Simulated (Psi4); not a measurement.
# PH (SMILES [PH]) at UB3LYP/cc-pVTZ (sweep point 7)

What is the vertical ionisation energy of PH at UB3LYP/cc-pVTZ (sweep point 7)? 

Program for the calculation: Psi4 1.11.

4 further runs of the same task are left out: 4 set aside as unsound or not needed.

**What is known from experiment.**

The values here are for the free PH radical in the gas phase and its deuterated form PD, all taken from reference works. For the X ³Σ⁻ ground state, an equilibrium P–H bond length of 1.422 Å is tabulated [2]. Rotational analysis of the emission bands of ³¹P²H gives r₀ = 1.429 Å in the same state and 1.461 Å in the excited A ³Π state [3], so the bond lengthens by 0.032 Å on excitation. The r₀ values are effective lengths for the lowest vibrational level and include zero-point motion, which makes them longer than the equilibrium length by roughly 0.01 Å.

The rotational constants B₀, from the electronic emission spectrum, are 8.412 cm⁻¹ (X ³Σ⁻) and 8.025 cm⁻¹ (A ³Π) for ³¹P¹H, and 4.363 and 4.175 cm⁻¹ for the same two states of ³¹P²H [3]. Deuteration nearly halves B₀ because it almost doubles the reduced mass, while the drop from X to A in both isotopologues reflects the longer bond of the excited state. These constants also refer to the lowest vibrational level, and so lie slightly below the equilibrium constants.

The harmonic frequency ωₑ of the ground state is tabulated as 2380 cm⁻¹ [2], but this is an old value, and later measurements give about 2365 cm⁻¹. The electron affinity of the neutral radical is 1.03 eV [1].

Sources

[1] a printed reference work, on molecular dipole moments, polarizabilities and electron affinities
[2] a printed reference work, on ab initio calculations of small molecule properties
[3] a printed reference work, on spectroscopic constants of diatomic molecules

This is context; the session makes no direct comparison.

### Step 1. The structure to begin with

PH has 2 atoms, charge 0, and is taken as a triplet. SMILES: `[PH]`. The shape is that of a GFN2-xTB optimisation.

Bond lengths: P1–H2 1.399 Å.

### Step 2. The energy at UB3LYP/cc-pVTZ (sweep point 7)

calc.dat

```
memory 1600 MB

molecule {
  0 3
  P      0.000000     0.000000     0.000000
  H      0.000000     0.000000     1.399070
  units angstrom
  symmetry c1
}

set reference uks
set puream true
set scf_type pk
set dft_radial_points 150
set dft_spherical_points 974
set maxiter 150

energy('b3lyp/cc-pVTZ')
```

Started as:

```bash
psi4 -i calc.dat -o calc.out -n 1
```

calc.out:

```text
[...]
  Running in c1 symmetry.
[...]
  Nuclear repulsion =    5.673524669995068
[...]
  Multiplicity = 3
[...]
  Nalpha       = 9
  Nbeta        = 7
[...]
    Number of basis functions: 48
[...]
   @UKS iter   1:  -341.88592313286892   -3.30586e-01   5.08799e-03 DIIS/ADIIS
[...]
   @UKS iter   7:  -341.90954128849620   -2.98058e-08   6.21760e-07 DIIS
[...]
   @S^2 Observed:                2.006087942E+00
[...]
    Orbital Energies [Eh]
    ---------------------
    Alpha Occupied:
       1A    -77.116241     2A     -6.577359     3A     -4.742752
       4A     -4.742752     5A     -4.734352     6A     -0.627198
       7A     -0.351641     8A     -0.256289     9A     -0.256289
    Alpha Virtual:
      10A      0.030754    11A      0.160752    12A      0.251648
      13A      0.251648    14A      0.257939    15A      0.257939
      16A      0.262624    17A      0.262624    18A      0.264897
      19A      0.384395    20A      0.559448    21A      0.808773
      22A      0.808773    23A      1.058823    24A      1.220243
      25A      1.220243    26A      1.221035    27A      1.221035
[...]
  @UKS Final Energy:  -341.90954128849620
   => Energetics <=
    Nuclear Repulsion Energy =              5.6735246699950679
    One-Electron Energy =                -483.4975557224137219
    Two-Electron Energy =                 154.8956017356108532
    DFT Exchange-Correlation Energy =     -18.9811119716884171
    Empirical Dispersion Energy =           0.0000000000000000
    VV10 Nonlocal Energy =                  0.0000000000000000
    Total Energy =                       -341.9095412884962002
[...]
 Multipole Moments:
 ------------------------------------------------------------------------------------
     Multipole            Electronic (a.u.)      Nuclear  (a.u.)        Total (a.u.)
 ------------------------------------------------------------------------------------
 L = 1.  Multiply by 2.5417464519 to convert [e a0] to [Debye]
 Dipole X            :          0.0000000            0.0000000            0.0000000
 Dipole Y            :          0.0000000            0.0000000            0.0000000
 Dipole Z            :         -1.1184809            1.3108184            0.1923375
 Magnitude           :                                                    0.1923375
[...]
```

It took 9 s on 1 thread of Intel Xeon Platinum 8488C (Sapphire Rapids), shared host; peak memory 0.81 GiB.

### Step 3. The doublet cation, same level

job.in

```
memory 1.6 GB

molecule mol {
  1 2
  P      0.000000     0.000000     0.000000
  H      0.000000     0.000000     1.399070
  symmetry c1
}

set {
  basis cc-pVTZ
  reference uks
  puream true
  scf_type pk
  dft_radial_points 150
  dft_spherical_points 974
  maxiter 150
}

e_tot, wfn = energy('b3lyp', return_wfn=True)
```

Started as:

```bash
psi4 -i job.in -o job.out -n 1
```

job.out:

```text
[...]
  Running in c1 symmetry.
[...]
  Nuclear repulsion =    5.673524669995068
[...]
  Multiplicity = 2
[...]
  Nalpha       = 8
  Nbeta        = 7
[...]
    Number of basis functions: 48
[...]
   @UKS iter   1:  -341.52620722411456    2.91302e-02   3.21049e-03 ADIIS/DIIS
[...]
   @UKS iter   6:  -341.53577396066044   -6.48886e-08   8.97631e-07 DIIS
[...]
   @S^2 Observed:                7.544033013E-01
[...]
    Orbital Energies [Eh]
    ---------------------
    Alpha Occupied:
       1A    -77.515909     2A     -6.967781     3A     -5.136486
       4A     -5.131483     5A     -5.121383     6A     -0.949119
       7A     -0.663359     8A     -0.573230
    Alpha Virtual:
       9A     -0.490039    10A     -0.235041    11A     -0.084603
      12A     -0.045583    13A     -0.039533    14A     -0.034240
      15A     -0.028591    16A      0.010677    17A      0.013994
      18A      0.018763    19A      0.147806    20A      0.280032
      21A      0.531507    22A      0.533101    23A      0.778293
      24A      0.893288    25A      0.896556    26A      0.897374
[...]
  @UKS Final Energy:  -341.53577396066044
   => Energetics <=
    Nuclear Repulsion Energy =              5.6735246699950679
    One-Electron Energy =                -477.6108414529079482
    Two-Electron Energy =                 149.1412537117915633
    DFT Exchange-Correlation Energy =     -18.7397108895391646
    Empirical Dispersion Energy =           0.0000000000000000
    VV10 Nonlocal Energy =                  0.0000000000000000
    Total Energy =                       -341.5357739606604923
[...]
 Multipole Moments:
 ------------------------------------------------------------------------------------
     Multipole            Electronic (a.u.)      Nuclear  (a.u.)        Total (a.u.)
 ------------------------------------------------------------------------------------
 L = 1.  Multiply by 2.5417464519 to convert [e a0] to [Debye]
 Dipole X            :          0.0000000            0.0000000            0.0000000
 Dipole Y            :         -0.0000000            0.0000000           -0.0000000
 Dipole Z            :         -0.9659617            1.3108184            0.3448567
 Magnitude           :                                                    0.3448567
[...]
```

It took 8.1 s on 1 thread of Intel Xeon Platinum 8488C (Sapphire Rapids), shared host; peak memory 0.81 GiB.

### Step 4. Outcome

At UB3LYP/cc-pVTZ (sweep point 7):

| quantity | value |
| --- | --- |
| triplet PH: total energy | -341.90954 Eh |
| triplet PH: dipole moment | 0.49 D |
| triplet PH: HOMO energy (highest over α and β) | -6.97 eV |
| triplet PH: LUMO energy (lowest over α and β) | -3.30 eV |
| triplet PH: ⟨S²⟩ | 2.006 |
| doublet cation: total energy | -341.53577 Eh |
| doublet cation: HOMO energy (highest over α and β) | -15.60 eV |
| doublet cation: LUMO energy (lowest over α and β) | -13.33 eV |
| doublet cation: ⟨S²⟩ | 0.754 |
| vertical ionisation energy (to the doublet cation) | 10.171 eV |

The vertical ionisation energy comes to 10.17 eV (235 kcal/mol).
